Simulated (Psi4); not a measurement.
# CuF (fluorocopper) at PBE0/def2-SVP (density fitting with def2-universal-jkfit, sweep point 3)

Aim: the vertical ionisation energy of CuF (fluorocopper) at PBE0/def2-SVP (density fitting with def2-universal-jkfit, sweep point 3), from 2 runs. 

Program for the calculation: Psi4 1.11.

2 further runs of the same task are left out: 2 set aside as unsound or not needed. Runs told in other sessions of the task aren't counted.

**Experimental background.**

The values describe the isolated diatomic molecule, in its X ¹Σ⁺ ground state, and all come from reference works.

The equilibrium bond length is given as 1.745 Å [2] and 1.743 Å [3], both from spectroscopy. A third compilation has 1.749 Å [4], an old value that later measurements have replaced with one near 1.745 Å. The first two are equilibrium distances, so they can be set directly beside the minimum of a computed potential curve, to within a few thousandths of an ångström.

The harmonic stretching frequency is 621.55 cm⁻¹ in one compilation [2] and 622.65 cm⁻¹ for ⁶³Cu¹⁹F in another [3]. Both compare with a computed harmonic frequency, without an anharmonic correction; agreement closer than one or two cm⁻¹ carries no weight.

The bond energy is the least settled quantity. One source gives an experimental value of 103 kcal/mol [5], another 88 ± 10 kcal/mol [4]. The lower figure is old, and later measurements are higher, so 103 kcal/mol is the better reference, though only for a coarse check.

The first ionization energy is 10.15 ± 0.02 eV, from work of 1980 [1]. It is best compared with the difference in total energy between the cation and the neutral molecule, not with an orbital energy.

Sources

[1] a printed reference work, on gas-phase ionization energies and ion formation enthalpies
[2] a printed reference work, on spectroscopic constants of ground-state diatomic molecules
[3] a printed reference work, on spectroscopic constants of diatomic molecules
[4] a printed reference work, on bonding in diatomic transition metal molecules
[5] a printed reference work, on polar covalence and bond energies of gaseous halides

This is context; the session makes no direct comparison.

## 1. Starting point

CuF: 2 atoms, total charge 0, spin state singlet. SMILES: `[F][Cu]`. The coordinates come from a PBE0-D4/def2-TZVP relaxation.

Bond lengths: F1–Cu2 1.765 Å.

## 2. The energy at PBE0/def2-SVP (density fitting with def2-universal-jkfit, sweep point 3)

The input, calc.inp:

```
memory 1600 mb

molecule mol {
  F      0.751010    -0.268940     0.377080
  Cu    -0.751010     0.268940    -0.377080
  symmetry c1
}

set {
  puream               true
  scf_type             df
  dft_radial_points    99
  dft_spherical_points 590
  df_basis_scf         def2-universal-jkfit
}

energy('pbe0/def2-SVP')
print_variables()
```

The run is started by

```sh
$ psi4 -i calc.inp -o calc.out -n 1
```

calc.out:

```text
[...]
  Running in c1 symmetry.
[...]
  Nuclear repulsion =   78.265944935116750
[...]
  Multiplicity = 1
[...]
  Nalpha       = 19
  Nbeta        = 19
[...]
    Number of basis functions: 45
[...]
   @DF-RKS iter   1: -1737.75582793768172   -1.05639e+00   4.49975e-02 DIIS/ADIIS
[...]
   @DF-RKS iter  13: -1739.68456888206606   -2.02315e-08   1.38247e-07 DIIS
[...]
    Orbital Energies [Eh]
    ---------------------
    Doubly Occupied:
       1A   -323.333889     2A    -38.936177     3A    -34.116374
       4A    -34.116127     5A    -34.116127     6A    -24.632836
       7A     -4.339953     8A     -2.824415     9A     -2.817269
      10A     -2.817269    11A     -1.023076    12A     -0.361180
      13A     -0.329125    14A     -0.329125    15A     -0.283642
      16A     -0.283642    17A     -0.256973    18A     -0.256973
      19A     -0.245102
[...]
  @DF-RKS Final Energy: -1739.68456888206606
   => Energetics <=
    Nuclear Repulsion Energy =             78.2659449351167495
    One-Electron Energy =               -2584.0248080112219213
    Two-Electron Energy =                 824.5397665432851682
    DFT Exchange-Correlation Energy =     -58.4654723492461414
    Empirical Dispersion Energy =           0.0000000000000000
    VV10 Nonlocal Energy =                  0.0000000000000000
    Total Energy =                      -1739.6845688820660598
[...]
 Multipole Moments:
 ------------------------------------------------------------------------------------
     Multipole            Electronic (a.u.)      Nuclear  (a.u.)        Total (a.u.)
 ------------------------------------------------------------------------------------
 L = 1.  Multiply by 2.5417464519 to convert [e a0] to [Debye]
 Dipole X            :         -0.0000000           -0.0000000           -0.0000000
 Dipole Y            :         -0.0000000            0.0000000           -0.0000000
 Dipole Z            :         -2.6840177            0.6273555           -2.0566622
 Magnitude           :                                                    2.0566622
[...]
```

It took 2.6 s on 1 thread of Intel Xeon 6975P-C (Granite Rapids), shared host; peak memory 0.34 GiB.

## 3. The doublet cation at the same level

The input, cuf.in:

```
memory 1600 MB

molecule molecule1 {
  1 2
  F      0.751010    -0.268940     0.377080
  Cu    -0.751010     0.268940    -0.377080
  symmetry c1
}

set globals {
  reference uks
  puream true
  scf_type df
  dft_radial_points 99
  dft_spherical_points 590
  df_basis_scf def2-universal-jkfit
  maxiter 100
}

energy("pbe0/def2-SVP")
print_variables()
```

The run is started by

```sh
$ psi4 cuf.in cuf.out -n 1
```

cuf.out:

```text
[...]
  Running in c1 symmetry.
[...]
  Nuclear repulsion =   78.265944935116750
[...]
  Multiplicity = 2
[...]
  Nalpha       = 19
  Nbeta        = 18
[...]
    Number of basis functions: 45
[...]
   @DF-UKS iter   1: -1737.22800580206808   -5.28568e-01   4.67081e-02 DIIS/ADIIS
[...]
   @DF-UKS iter  13: -1739.31550086596621   -2.59661e-09   8.42637e-07 DIIS
[...]
   @S^2 Observed:                7.552399347E-01
[...]
    Orbital Energies [Eh]
    ---------------------
    Alpha Occupied:
       1A   -323.753979     2A    -39.361967     3A    -34.548807
       4A    -34.546096     5A    -34.528026     6A    -25.060961
       7A     -4.770444     8A     -3.263192     9A     -3.262403
      10A     -3.223859    11A     -1.443387    12A     -0.772493
      13A     -0.769222    14A     -0.726916    15A     -0.705979
      16A     -0.695987    17A     -0.695535    18A     -0.658073
      19A     -0.649095
    Alpha Virtual:
      20A     -0.366711    21A     -0.177935    22A     -0.169701
      23A     -0.097978    24A     -0.048424    25A      0.668171
[...]
  @DF-UKS Final Energy: -1739.31550086596621
   => Energetics <=
    Nuclear Repulsion Energy =             78.2659449351167495
    One-Electron Energy =               -2568.6274624024808872
    Two-Electron Energy =                 809.1985790761855242
    DFT Exchange-Correlation Energy =     -58.1525624747876932
    Empirical Dispersion Energy =           0.0000000000000000
    VV10 Nonlocal Energy =                  0.0000000000000000
    Total Energy =                      -1739.3155008659662144
  UHF NO Occupations:
  HONO-2 :   17  A 1.9996820
  HONO-1 :   18  A 1.9979428
[...]
 Multipole Moments:
 ------------------------------------------------------------------------------------
     Multipole            Electronic (a.u.)      Nuclear  (a.u.)        Total (a.u.)
 ------------------------------------------------------------------------------------
 L = 1.  Multiply by 2.5417464519 to convert [e a0] to [Debye]
 Dipole X            :         -0.0000000           -0.0000000           -0.0000000
 Dipole Y            :         -0.0000000            0.0000000           -0.0000000
 Dipole Z            :         -2.2309243            0.6273555           -1.6035688
 Magnitude           :                                                    1.6035688
[...]
```

Wall time 3.3 s (1 thread of Intel Xeon 6975P-C (Granite Rapids), shared host); peak memory 0.34 GiB.

## 4. Results

Level: PBE0/def2-SVP (density fitting with def2-universal-jkfit, sweep point 3).

| quantity | value |
| --- | --- |
| singlet CuF: total energy | -1739.68457 Eh |
| singlet CuF: dipole moment | 5.23 D |
| singlet CuF: HOMO energy | -6.67 eV |
| singlet CuF: LUMO energy | -2.46 eV |
| singlet CuF: HOMO–LUMO gap | 4.21 eV |
| doublet cation: total energy | -1739.31550 Eh |
| doublet cation: HOMO energy (highest over α and β) | -17.26 eV |
| doublet cation: LUMO energy (lowest over α and β) | -13.38 eV |
| doublet cation: ⟨S²⟩ | 0.755 |
| vertical ionisation energy (to the doublet cation) | 10.043 eV |

The vertical ionisation energy comes to 10.04 eV (232 kcal/mol). The negative HOMO energy of the first species, 6.67 eV, lies 3.37 eV below that difference.
